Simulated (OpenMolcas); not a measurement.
# doublet [P2]+ at 6 levels

Aim: a comparison of 6 runs (UHF/def2-TZVPPD, U-r2SCAN/def2-TZVPPD, UBHLYP/def2-TZVPPD, UM06-2X/def2-TZVPPD, UPBE/def2-TZVPPD, UPBE0/def2-TZVPPD) of doublet [P2]+. 

The results are computed with OpenMolcas 26.06.

1 further run of the same task is left out (set aside as unsound or not needed).

**Experimental background.**

Diphosphorus, P₂: measured properties of the free molecule

All the values here are for P₂ in the gas and are taken from reference works.

Spectroscopy gives the geometry and the vibration of the molecule in its electronic ground state, X ¹Σg⁺. Ultraviolet spectroscopy puts the equilibrium P–P distance at 1.8931 Å [8]. Other compiled equilibrium distances are 1.8939 Å [5] and 1.89 Å [7], so the two more closely quoted lengths differ by 0.0008 Å. The harmonic vibrational constant ωₑ is given as 780.89 cm⁻¹ [5] and 780.8 cm⁻¹ [7]. Both are harmonic constants, to be compared with a calculated harmonic frequency; the observed fundamental lies a few cm⁻¹ lower because the bond is anharmonic.

Ionisation of the neutral molecule requires 10.53 eV [9] or 10.56 eV [7], a difference of 0.03 eV.

For dissociation into two phosphorus atoms, the energy D₀ of the ground state is 5.031 eV [5]. A second compilation gives a dissociation energy of 5.03 eV [6], and a third gives a P–P bond energy of 117 kcal/mol [4], or about 5.1 eV. D₀ is counted from the lowest vibrational level, so the well depth from a static calculation has to be reduced by the zero-point energy, about 0.05 eV, before the two are compared.

Thermochemical data give the enthalpy of formation of the gas from white phosphorus. The compiled values are 144.0 ± 2 kJ/mol at 298.15 K [3] and 143.65 ± 2.1 kJ/mol [1], which agree well within their uncertainties. An older value, 33.82 kcal/mol at 298.15 K [2], is lower by roughly 2 kJ/mol. White phosphorus is not the most stable form of the element, and a calculation that takes black phosphorus as its reference should give a larger enthalpy of formation.

Sources

[1] a printed reference work, on standard thermodynamic properties of minerals and elements
[2] a printed reference work, on heats and free energies of formation of compounds
[3] a printed reference work, on standard thermochemical values of elements and compounds
[4] a printed reference work, on lone pairs, electronegativity and diatomic bond energies
[5] a printed reference work, on spectroscopic constants of diatomic molecules
[6] a printed reference work, on electron affinities and diatomic molecule dissociation energies
[7] a printed reference work, on atomic polarizabilities and spectroscopic constants of diatomic molecules
[8] a printed reference work, on gas-phase molecular structures of inorganic molecules
[9] a printed reference work, on ionic radii, ionisation potentials and electron affinities

The runs below aren't set against these values.

## (1) The system as given

[P2]+ has 2 atoms, charge +1, and is taken as a doublet. SMILES of the parent species: `P#P`. The bond length is the one measured for the parent species. That shape belongs to the parent species and isn't relaxed for this state.

Bond lengths: P1–P2 1.893 Å.

## (2) A single-point energy at UHF/def2-TZVPPD (run 1)

Contents of test.inp:

```
&gateway
baslib = $CurrDir
coord
2
angstrom
P        0.000000       0.000000       0.000000
P        0.000000       0.000000       1.893400
basis = def2-TZVPPD
group = NoSym
&seward
&scf
uhf
charge = 1
spin = 2
thresholds = 1e-10 1e-07 1e-07 1e-05
prorbitals = 0
```

The basis set def2-TZVPPD is read from a file made from the Basis Set Exchange's data (not shown).

Command:

```
$ export MOLCAS_MEM=1860
$ pymolcas test.inp > test.log
```

Output:

```text
--- Start Module: gateway ---
[...]
--- Stop Module: gateway /rc=_RC_ALL_IS_WELL_ ---
--- Start Module: seward ---
[...]
      Basis functions           96
--- Stop Module: seward /rc=_RC_ALL_IS_WELL_ ---
[...]
--- Start Module: scf ---
[...]
       Convergence after  23 Iterations
[...]
::    Total SCF energy                               -681.1433268880
[...]
      Total spin, S                                     0.5044056228
[...]
      Total electronic charge=   29.000000
      Total            charge=    1.000000
[...]
      Dipole Moment (debye):
      Origin of the operator (angstrom)=    0.0000    0.0000    0.9467
                   X=  1.9569E-14               Y= -1.7545E-14               Z= -1.7609E-13           Total=  1.7804E-13
      Center of Charge (angstrom)
[...]
--- Stop Module: scf /rc=_RC_ALL_IS_WELL_ ---
[...]
```

Wall time 5.7 s (1 thread of Intel Xeon 6975P-C (Granite Rapids), shared host); peak memory 0.53 GiB.

## (3) A single-point energy at U-r2SCAN/def2-TZVPPD (run 2)

Contents of job.inp:

```
&gateway
  baslib=$CurrDir
  coord
  2
  angstrom
  P        0.000000       0.000000       0.000000
  P        0.000000       0.000000       1.893400
  basis=def2-TZVPPD
  group=NoSym

&seward
  gridinput
  Grid=UltraFine
  End of Grid

&scf
  uhf
  charge=1
  spin=2
  ksdft=2
  1.0 MGGA_X_R2SCAN
  1.0 MGGA_C_R2SCAN
  thresholds=1e-10 1e-07 1e-07 1e-05
  prorbitals=0
```

The basis set def2-TZVPPD is read from a file made from the Basis Set Exchange's data (not shown).

Command:

```
$ export MOLCAS_MEM=1860
$ pymolcas job.inp > job.log
```

Output:

```text
--- Start Module: gateway ---
[...]
--- Stop Module: gateway /rc=_RC_ALL_IS_WELL_ ---
--- Start Module: seward ---
[...]
      Basis functions           96
--- Stop Module: seward /rc=_RC_ALL_IS_WELL_ ---
[...]
--- Start Module: scf ---
[...]
       Convergence after  24 Iterations
[...]
::    Total KS-DFT energy                            -682.2694928360
[...]
      Total spin, S                                     0.5034336364
[...]
      Total electronic charge=   29.000000
      Total            charge=    1.000000
[...]
      Dipole Moment (debye):
      Origin of the operator (angstrom)=    0.0000    0.0000    0.9467
                   X= -4.5478E-15               Y= -5.8715E-15               Z=  1.0044E-07           Total=  1.0044E-07
      Center of Charge (angstrom)
[...]
--- Stop Module: scf /rc=_RC_ALL_IS_WELL_ ---
[...]
```

It took 25 s on 1 thread of Intel Xeon 6975P-C (Granite Rapids), shared host; peak memory 0.53 GiB.

Runs 3 to 5 aren't shown in full; the table further down has their settings and results.

## (4) The energy at UPBE0/def2-TZVPPD (run 6)

Contents of job.input:

```
* P2 Kohn-Sham DFT
&gateway
baslib=$CurrDir
coord
2
angstrom
P        0.000000       0.000000       0.000000
P        0.000000       0.000000       1.893400
basis=def2-TZVPPD
group=NoSym
&seward
gridinput
Grid=UltraFine
End of Grid
&scf
uhf
charge=1
spin=2
ksdft=PBE0
thresholds=1e-10 1e-07 1e-07 1e-05
prorbitals=1 2
```

The basis set def2-TZVPPD is read from a file made from the Basis Set Exchange's data (not shown).

Command:

```
$ export MOLCAS_MEM=1860
$ pymolcas job.input > job.log
```

Output:

```text
--- Start Module: gateway ---
[...]
--- Stop Module: gateway /rc=_RC_ALL_IS_WELL_ ---
--- Start Module: seward ---
[...]
      Basis functions           96
--- Stop Module: seward /rc=_RC_ALL_IS_WELL_ ---
[...]
--- Start Module: scf ---
[...]
       Convergence after  23 Iterations
[...]
::    Total KS-DFT energy                            -682.0649083446
[...]
      Total spin, S                                     0.5020959573
[...]
      Total electronic charge=   29.000000
      Total            charge=    1.000000
[...]
      Dipole Moment (debye):
      Origin of the operator (angstrom)=    0.0000    0.0000    0.9467
                   X=  5.8320E-15               Y=  4.1854E-14               Z=  7.9001E-08           Total=  7.9001E-08
      Center of Charge (angstrom)
[...]
--- Stop Module: scf /rc=_RC_ALL_IS_WELL_ ---
[...]
```

Wall time 19 s (1 thread of Intel Xeon 6975P-C (Granite Rapids), shared host); peak memory 0.53 GiB.

## (5) All runs side by side

```
run                 level  integration grid  energy (Eh)  HOMO energy (eV)  LUMO energy (eV)   ⟨S²⟩  wall time
  1       UHF/def2-TZVPPD                 –  -681.143327            -17.25             -8.41  0.759      5.7 s
  2  U-r2SCAN/def2-TZVPPD         UltraFine  -682.269493            -14.49            -13.58  0.757       25 s
  3    UBHLYP/def2-TZVPPD         UltraFine  -682.327696            -16.02            -11.61  0.754       20 s
  4   UM06-2X/def2-TZVPPD         UltraFine  -682.289750            -16.06            -11.79  0.752       26 s
  5      UPBE/def2-TZVPPD         UltraFine  -682.014990            -14.20            -13.89  0.753       21 s
  6     UPBE0/def2-TZVPPD         UltraFine  -682.064908            -15.22            -12.77  0.754       19 s
```

## (6) What came out

| quantity | value |
| --- | --- |
| run 6: total energy | -682.06491 Eh |
| run 6: HOMO energy (highest over α and β) | -15.22 eV |
| run 6: LUMO energy (lowest over α and β) | -12.77 eV |
| run 6: ⟨S²⟩ | 0.754 |

Totals of different functionals can't be ranked against each other. All runs together took 1.9 min, the longest 26 s.
